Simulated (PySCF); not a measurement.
# C₄H₁₂Si: NMR shieldings, part 2 of 2

PySCF 2.14.0. Atoms count from 0.

## Step 6: NMR shieldings: PBE/pcSseg-1 Si:us-pcSseg-1 in water, spin-free

Job settings and geometry (Å):

```
{"job": {"xc": "PBE", "basis": {"default": "pcSseg-1", "Si": "us-pcSseg-1"}, "rel": "sf", "solvent": "water", "kind": "hnmr"}, "charge": 0, "multiplicity": 1}
C     -0.714901    -0.887107    -1.500911
Si    -0.002132     0.000242     0.000954
C      0.283245     1.814818    -0.420291
C     -1.209235    -0.128727     1.441804
C      1.636680    -0.796252     0.481509
H     -1.673906    -0.442947    -1.811461
H     -0.890303    -1.953260    -1.285280
H     -0.024002    -0.827997    -2.357269
H      0.699164     2.364066     0.439312
H     -0.658314     2.307274    -0.711795
H      0.989724     1.919225    -1.259404
H     -2.179362     0.329657     1.191324
H     -1.395322    -1.180289     1.713161
H     -0.817590     0.383590     2.335218
H      1.504773    -1.860489     0.734374
H      2.366016    -0.735022    -0.342152
H      2.078485    -0.295802     1.358127
```

Method: PBE/pcSseg-1 Si:us-pcSseg-1 GIAO NMR shielding, spin-free X2C, Gaussian nuclei, IEF-PCM water.

Log:

```text
spin-free SCF
coarse grid: 13408 points
cycle   1  E = -449.2355798901  dE = -3.398e-02  |g| = 8.227e-01  |ddm| = 3.479e+00
cycle   2  E = -449.0129437295  dE =  2.226e-01  |g| = 1.195e+00  |ddm| = 1.781e+00
cycle   3  E = -449.4119958997  dE = -3.991e-01  |g| = 3.051e-02  |ddm| = 1.168e+00
cycle   4  E = -449.4121923879  dE = -1.965e-04  |g| = 1.934e-02  |ddm| = 6.262e-02
cycle   5  E = -449.4122953851  dE = -1.030e-04  |g| = 8.861e-04  |ddm| = 2.381e-02
cycle   6  E = -449.4122954655  dE = -8.033e-08  |g| = 3.045e-04  |ddm| = 1.007e-03
final grid: 121224 points
cycle   7  E = -449.4512865045  dE = -1.573e-04  |g| = 1.508e-02  |ddm| = 4.032e-02
cycle   8  E = -449.4512201433  dE =  6.636e-05  |g| = 2.129e-02  |ddm| = 2.837e-02
cycle   9  E = -449.4513371843  dE = -1.170e-04  |g| = 8.795e-04  |ddm| = 1.783e-02
cycle  10  E = -449.4513373535  dE = -1.692e-07  |g| = 1.937e-04  |ddm| = 6.753e-04
cycle  11  E = -449.4513373560  dE = -2.508e-09  |g| = 4.698e-05  |ddm| = 1.251e-04
converged SCF energy = -449.4513373560
check of the scalar solution
cycle   1  E = -449.4513373560  dE = -4.495e+02  |FDS-SDF| = 4.698e-05
cycle   2  E = -449.4513373550  dE =  1.012e-09  |FDS-SDF| = 7.789e-05
converged, E = -449.4513373550

Field gradients (au) and densities at the nuclei (bohr^-3)
atom        Vxx        Vyy        Vzz        centre      nuclear mean
  0 C      0.0501     0.0506    -0.1007        114.383        114.382
  1 Si    -0.0000    -0.0009     0.0009       1758.299       1758.267
  2 C      0.0502     0.0505    -0.1007        114.382        114.382
  3 C      0.0502     0.0504    -0.1006        114.383        114.383
  4 C      0.0501     0.0504    -0.1005        114.383        114.383
  5 H     -0.1468    -0.1529     0.2997          0.372          0.372
  6 H     -0.1466    -0.1527     0.2993          0.372          0.372
  7 H     -0.1465    -0.1525     0.2990          0.372          0.372
  8 H     -0.1467    -0.1529     0.2996          0.372          0.372
  9 H     -0.1466    -0.1527     0.2992          0.372          0.372
 10 H     -0.1465    -0.1526     0.2991          0.372          0.372
 11 H     -0.1466    -0.1526     0.2992          0.372          0.372
 12 H     -0.1466    -0.1526     0.2992          0.372          0.372
 13 H     -0.1466    -0.1526     0.2992          0.372          0.372
 14 H     -0.1466    -0.1527     0.2993          0.372          0.372
 15 H     -0.1465    -0.1526     0.2992          0.372          0.372
 16 H     -0.1466    -0.1526     0.2991          0.372          0.372

Core orbital energies (eV)
atom   shell        mean    spread
  1 Si 1s        -1782.794   0.000
  1 Si 2s         -137.270   0.000
  1 Si 2p          -93.339   0.000

Shielding tensors (ppm)
atom      isotropic    diamagn.    paramagn.     s11        s22        s33       span
  0 C       180.31      254.11      -73.80     176.81     176.87     187.24      10.43
  1 Si      336.99      883.17     -546.18     336.87     336.92     337.18       0.31
  2 C       180.26      254.10      -73.84     176.75     176.81     187.23      10.48
  3 C       180.34      254.06      -73.73     176.83     176.88     187.30      10.46
  4 C       180.30      254.09      -73.79     176.74     176.86     187.30      10.56
  5 H        31.13       31.17       -0.04      27.16      28.69      37.55      10.39
  6 H        31.13       31.18       -0.04      27.16      28.71      37.54      10.38
  7 H        31.14       31.19       -0.06      27.16      28.73      37.52      10.36
  8 H        31.14       31.18       -0.05      27.16      28.70      37.54      10.38
  9 H        31.13       31.18       -0.05      27.16      28.71      37.53      10.37
 10 H        31.14       31.19       -0.06      27.17      28.72      37.52      10.36
 11 H        31.13       31.17       -0.03      27.15      28.70      37.54      10.39
 12 H        31.13       31.17       -0.03      27.16      28.70      37.54      10.39
 13 H        31.14       31.17       -0.04      27.16      28.71      37.54      10.38
 14 H        31.13       31.18       -0.04      27.16      28.70      37.55      10.39
 15 H        31.14       31.19       -0.05      27.16      28.71      37.54      10.38
 16 H        31.14       31.19       -0.05      27.16      28.71      37.53      10.37
```

It took 49 s on 1 thread of AMD EPYC, shared host; peak memory 0.98 GiB.

## Step 7: NMR shieldings: PBE/pcSseg-1 Si:us-pcSseg-1 in dichloromethane, spin–orbit

Settings changed since step 6:

```diff
@@ -1,2 +1,2 @@
-{"job": {"xc": "PBE", "basis": {"default": "pcSseg-1", "Si": "us-pcSseg-1"}, "rel": "sf", "solvent": "water", "kind": "hnmr"}, "charge": 0, "multiplicity": 1}
+{"job": {"xc": "PBE", "basis": {"default": "pcSseg-1", "Si": "us-pcSseg-1"}, "rel": "so", "solvent": "dichloromethane", "kind": "hnmr"}, "charge": 0, "multiplicity": 1}
 C     -0.714901    -0.887107    -1.500911
```

With the program's defaults for keys left out, this is: PBE/pcSseg-1 Si:us-pcSseg-1 GIAO NMR shielding, X2C with spin-orbit coupling, screened-nuclear two-electron part, Gaussian nuclei, IEF-PCM dichloromethane.

Log:

```text
spin-free SCF
coarse grid: 13408 points
cycle   1  E = -449.2348546616  dE = -3.331e-02  |g| = 8.236e-01  |ddm| = 3.479e+00
cycle   2  E = -449.0090284811  dE =  2.258e-01  |g| = 1.200e+00  |ddm| = 1.795e+00
cycle   3  E = -449.4116881457  dE = -4.027e-01  |g| = 3.210e-02  |ddm| = 1.180e+00
cycle   4  E = -449.4119006472  dE = -2.125e-04  |g| = 2.094e-02  |ddm| = 6.744e-02
cycle   5  E = -449.4120211409  dE = -1.205e-04  |g| = 9.489e-04  |ddm| = 2.572e-02
cycle   6  E = -449.4120212409  dE = -1.000e-07  |g| = 3.104e-04  |ddm| = 1.094e-03
final grid: 121224 points
cycle   7  E = -449.4510150626  dE = -1.571e-04  |g| = 1.509e-02  |ddm| = 4.033e-02
cycle   8  E = -449.4509478473  dE =  6.722e-05  |g| = 2.138e-02  |ddm| = 2.855e-02
cycle   9  E = -449.4510658604  dE = -1.180e-04  |g| = 8.797e-04  |ddm| = 1.799e-02
cycle  10  E = -449.4510660320  dE = -1.715e-07  |g| = 1.836e-04  |ddm| = 7.007e-04
cycle  11  E = -449.4510660343  dE = -2.342e-09  |g| = 4.684e-05  |ddm| = 1.194e-04
converged SCF energy = -449.4510660343
two-component SCF
cycle   1  E = -449.4509408834  dE = -4.495e+02  |FDS-SDF| = 6.637e-02
cycle   2  E = -449.4511101737  dE = -1.693e-04  |FDS-SDF| = 8.072e-05
cycle   3  E = -449.4511101706  dE =  3.062e-09  |FDS-SDF| = 1.344e-04
cycle   4  E = -449.4511101753  dE = -4.710e-09  |FDS-SDF| = 4.272e-06
converged, E = -449.4511101753

Field gradients (au) and densities at the nuclei (bohr^-3)
atom        Vxx        Vyy        Vzz        centre      nuclear mean
  0 C      0.0503     0.0508    -0.1011        114.382        114.382
  1 Si    -0.0000    -0.0009     0.0009       1758.295       1758.264
  2 C      0.0504     0.0507    -0.1012        114.382        114.382
  3 C      0.0505     0.0506    -0.1010        114.383        114.382
  4 C      0.0504     0.0506    -0.1010        114.383        114.382
  5 H     -0.1468    -0.1530     0.2997          0.372          0.372
  6 H     -0.1466    -0.1527     0.2993          0.372          0.372
  7 H     -0.1465    -0.1526     0.2990          0.372          0.372
  8 H     -0.1467    -0.1529     0.2996          0.372          0.372
  9 H     -0.1465    -0.1527     0.2992          0.372          0.372
 10 H     -0.1465    -0.1526     0.2991          0.372          0.372
 11 H     -0.1466    -0.1526     0.2992          0.372          0.372
 12 H     -0.1466    -0.1526     0.2992          0.372          0.372
 13 H     -0.1466    -0.1526     0.2992          0.372          0.372
 14 H     -0.1466    -0.1527     0.2993          0.372          0.372
 15 H     -0.1465    -0.1526     0.2992          0.372          0.372
 16 H     -0.1466    -0.1526     0.2991          0.372          0.372

Core orbital energies (eV)
atom   shell        mean    spread
  1 Si 1s        -1782.802   0.000
  1 Si 2s         -137.278   0.000
  1 Si 2p1/2       -93.761   0.000
  1 Si 2p3/2       -93.141   0.000

Shielding tensors (ppm)
atom      isotropic    diamagn.    paramagn.     s11        s22        s33       span
  0 C       180.68      254.28      -73.59     177.26     177.32     187.47      10.22
  1 Si      352.20      872.48     -520.28     352.08     352.12     352.39       0.31
  2 C       180.66      254.28      -73.62     177.22     177.28     187.47      10.26
  3 C       180.72      254.24      -73.52     177.29     177.33     187.53      10.25
  4 C       180.68      254.26      -73.58     177.19     177.32     187.54      10.34
  5 H        31.14       31.17       -0.03      27.17      28.71      37.54      10.37
  6 H        31.14       31.17       -0.03      27.17      28.72      37.53      10.36
  7 H        31.14       31.18       -0.04      27.17      28.74      37.51      10.34
  8 H        31.14       31.17       -0.03      27.17      28.72      37.54      10.36
  9 H        31.14       31.17       -0.03      27.17      28.72      37.52      10.36
 10 H        31.14       31.19       -0.04      27.18      28.74      37.51      10.34
 11 H        31.14       31.16       -0.02      27.16      28.71      37.53      10.37
 12 H        31.14       31.16       -0.02      27.17      28.71      37.53      10.37
 13 H        31.14       31.17       -0.02      27.17      28.73      37.53      10.36
 14 H        31.14       31.17       -0.03      27.17      28.71      37.54      10.37
 15 H        31.14       31.18       -0.04      27.17      28.72      37.53      10.36
 16 H        31.14       31.18       -0.04      27.17      28.73      37.52      10.35
```

It took 81 s on 1 thread of AMD EPYC, shared host; peak memory 1.1 GiB.

From this job:

| quantity | value |
| --- | --- |
| energy from spin-orbit coupling | 0.0000 Eh |

## Step 8: NMR shieldings: PBE/pcSseg-1 Si:us-pcSseg-1 in dichloromethane, spin-free

Settings changed since step 7:

```diff
@@ -1,2 +1,2 @@
-{"job": {"xc": "PBE", "basis": {"default": "pcSseg-1", "Si": "us-pcSseg-1"}, "rel": "so", "solvent": "dichloromethane", "kind": "hnmr"}, "charge": 0, "multiplicity": 1}
+{"job": {"xc": "PBE", "basis": {"default": "pcSseg-1", "Si": "us-pcSseg-1"}, "rel": "sf", "solvent": "dichloromethane", "kind": "hnmr"}, "charge": 0, "multiplicity": 1}
 C     -0.714901    -0.887107    -1.500911
```

Method: PBE/pcSseg-1 Si:us-pcSseg-1 GIAO NMR shielding, spin-free X2C, Gaussian nuclei, IEF-PCM dichloromethane.

Log:

```text
spin-free SCF
coarse grid: 13408 points
cycle   1  E = -449.2348546616  dE = -3.331e-02  |g| = 8.236e-01  |ddm| = 3.479e+00
cycle   2  E = -449.0090284811  dE =  2.258e-01  |g| = 1.200e+00  |ddm| = 1.795e+00
cycle   3  E = -449.4116881457  dE = -4.027e-01  |g| = 3.210e-02  |ddm| = 1.180e+00
cycle   4  E = -449.4119006472  dE = -2.125e-04  |g| = 2.094e-02  |ddm| = 6.744e-02
cycle   5  E = -449.4120211409  dE = -1.205e-04  |g| = 9.489e-04  |ddm| = 2.572e-02
cycle   6  E = -449.4120212409  dE = -1.000e-07  |g| = 3.104e-04  |ddm| = 1.094e-03
final grid: 121224 points
cycle   7  E = -449.4510150626  dE = -1.571e-04  |g| = 1.509e-02  |ddm| = 4.033e-02
cycle   8  E = -449.4509478473  dE =  6.722e-05  |g| = 2.138e-02  |ddm| = 2.855e-02
cycle   9  E = -449.4510658604  dE = -1.180e-04  |g| = 8.797e-04  |ddm| = 1.799e-02
cycle  10  E = -449.4510660320  dE = -1.715e-07  |g| = 1.836e-04  |ddm| = 7.007e-04
cycle  11  E = -449.4510660343  dE = -2.342e-09  |g| = 4.684e-05  |ddm| = 1.194e-04
converged SCF energy = -449.4510660343
check of the scalar solution
cycle   1  E = -449.4510660343  dE = -4.495e+02  |FDS-SDF| = 4.684e-05
cycle   2  E = -449.4510660332  dE =  1.060e-09  |FDS-SDF| = 7.902e-05
converged, E = -449.4510660332

Field gradients (au) and densities at the nuclei (bohr^-3)
atom        Vxx        Vyy        Vzz        centre      nuclear mean
  0 C      0.0503     0.0508    -0.1011        114.382        114.382
  1 Si    -0.0000    -0.0009     0.0009       1758.299       1758.267
  2 C      0.0504     0.0507    -0.1012        114.382        114.382
  3 C      0.0505     0.0506    -0.1010        114.383        114.382
  4 C      0.0504     0.0506    -0.1010        114.383        114.382
  5 H     -0.1468    -0.1529     0.2997          0.372          0.372
  6 H     -0.1466    -0.1527     0.2993          0.372          0.372
  7 H     -0.1465    -0.1525     0.2990          0.372          0.372
  8 H     -0.1467    -0.1529     0.2996          0.372          0.372
  9 H     -0.1466    -0.1527     0.2992          0.372          0.372
 10 H     -0.1465    -0.1526     0.2991          0.372          0.372
 11 H     -0.1466    -0.1526     0.2992          0.372          0.372
 12 H     -0.1466    -0.1526     0.2992          0.372          0.372
 13 H     -0.1466    -0.1526     0.2992          0.372          0.372
 14 H     -0.1466    -0.1527     0.2993          0.372          0.372
 15 H     -0.1466    -0.1526     0.2992          0.372          0.372
 16 H     -0.1466    -0.1526     0.2991          0.372          0.372

Core orbital energies (eV)
atom   shell        mean    spread
  1 Si 1s        -1782.802   0.000
  1 Si 2s         -137.278   0.000
  1 Si 2p          -93.347   0.000

Shielding tensors (ppm)
atom      isotropic    diamagn.    paramagn.     s11        s22        s33       span
  0 C       180.13      254.03      -73.89     176.65     176.71     187.04      10.39
  1 Si      337.04      883.17     -546.13     336.92     336.96     337.24       0.32
  2 C       180.09      254.02      -73.93     176.59     176.65     187.03      10.44
  3 C       180.16      253.98      -73.82     176.67     176.72     187.10      10.43
  4 C       180.12      254.01      -73.89     176.57     176.70     187.09      10.52
  5 H        31.14       31.17       -0.03      27.17      28.70      37.55      10.38
  6 H        31.14       31.17       -0.03      27.17      28.71      37.53      10.36
  7 H        31.14       31.18       -0.04      27.17      28.73      37.51      10.34
  8 H        31.14       31.18       -0.03      27.18      28.71      37.54      10.36
  9 H        31.14       31.17       -0.03      27.17      28.71      37.53      10.36
 10 H        31.14       31.19       -0.04      27.18      28.73      37.52      10.34
 11 H        31.14       31.16       -0.02      27.17      28.70      37.54      10.37
 12 H        31.14       31.16       -0.02      27.17      28.71      37.54      10.37
 13 H        31.14       31.17       -0.03      27.17      28.72      37.53      10.36
 14 H        31.14       31.17       -0.03      27.17      28.70      37.54      10.37
 15 H        31.14       31.18       -0.04      27.18      28.71      37.54      10.36
 16 H        31.14       31.18       -0.04      27.17      28.72      37.53      10.35
```

It took 50 s on 1 thread of AMD EPYC, shared host; peak memory 1.1 GiB.

## Step 9: Shieldings side by side

| run | Si1 | C0 | C2 | C3 | C4 | H7 | H10 | time |
| --- | --- | --- | --- | --- | --- | --- | --- | --- |
| step 3, PBE/pcSseg-1 Si:us-pcSseg-1, spin–orbit | 352.4 | 179.8 | 179.8 | 179.8 | 179.8 | 31.2 | 31.2 | 89 s |
| step 4, PBE/pcSseg-1 Si:us-pcSseg-1, spin-free | 337.3 | 179.2 | 179.2 | 179.3 | 179.2 | 31.2 | 31.2 | 48 s |
| step 5, PBE/pcSseg-1 Si:us-pcSseg-1 in water, spin–orbit | 352.1 | 180.9 | 180.8 | 180.9 | 180.9 | 31.1 | 31.1 | 77 s |
| step 6, PBE/pcSseg-1 Si:us-pcSseg-1 in water, spin-free | 337.0 | 180.3 | 180.3 | 180.3 | 180.3 | 31.1 | 31.1 | 49 s |
| step 7, PBE/pcSseg-1 Si:us-pcSseg-1 in dichloromethane, spin–orbit | 352.2 | 180.7 | 180.7 | 180.7 | 180.7 | 31.1 | 31.1 | 81 s |
| step 8, PBE/pcSseg-1 Si:us-pcSseg-1 in dichloromethane, spin-free | 337.0 | 180.1 | 180.1 | 180.2 | 180.1 | 31.1 | 31.1 | 50 s |

## Step 10: Results

The summary covers parts 1 to 2.

```
                                                                                            quantity                                                  value
                                                                                         point group                                                     Td
                                                                rotational constants (main isotopes)                                   3.08, 3.08, 3.08 GHz
                   energy from spin-orbit coupling (step 3, PBE/pcSseg-1 Si:us-pcSseg-1, spin–orbit)                                              0.0000 Eh
                                        shieldings (step 3, PBE/pcSseg-1 Si:us-pcSseg-1, spin–orbit)  C0 179.8, Si1 352.4, C2 179.8, C3 179.8, C4 179.8 ppm
                                                               surface potential, least and greatest                                     -0.26 V and 0.54 V
                                         shieldings (step 4, PBE/pcSseg-1 Si:us-pcSseg-1, spin-free)  C0 179.2, Si1 337.3, C2 179.2, C3 179.3, C4 179.2 ppm
          energy from spin-orbit coupling (step 5, PBE/pcSseg-1 Si:us-pcSseg-1 in water, spin–orbit)                                              0.0000 Eh
                               shieldings (step 5, PBE/pcSseg-1 Si:us-pcSseg-1 in water, spin–orbit)  C0 180.9, Si1 352.1, C2 180.8, C3 180.9, C4 180.9 ppm
                                shieldings (step 6, PBE/pcSseg-1 Si:us-pcSseg-1 in water, spin-free)  C0 180.3, Si1 337.0, C2 180.3, C3 180.3, C4 180.3 ppm
energy from spin-orbit coupling (step 7, PBE/pcSseg-1 Si:us-pcSseg-1 in dichloromethane, spin–orbit)                                              0.0000 Eh
                     shieldings (step 7, PBE/pcSseg-1 Si:us-pcSseg-1 in dichloromethane, spin–orbit)  C0 180.7, Si1 352.2, C2 180.7, C3 180.7, C4 180.7 ppm
                      shieldings (step 8, PBE/pcSseg-1 Si:us-pcSseg-1 in dichloromethane, spin-free)  C0 180.1, Si1 337.0, C2 180.1, C3 180.2, C4 180.1 ppm
```

Over 9 steps the energy fell by 0.143 eV; of the close pairs, C0–H6 changed most, 1.063 to 1.102 Å. Si1 moves most between the runs, by 15 ppm; the labels say what changes from run to run.
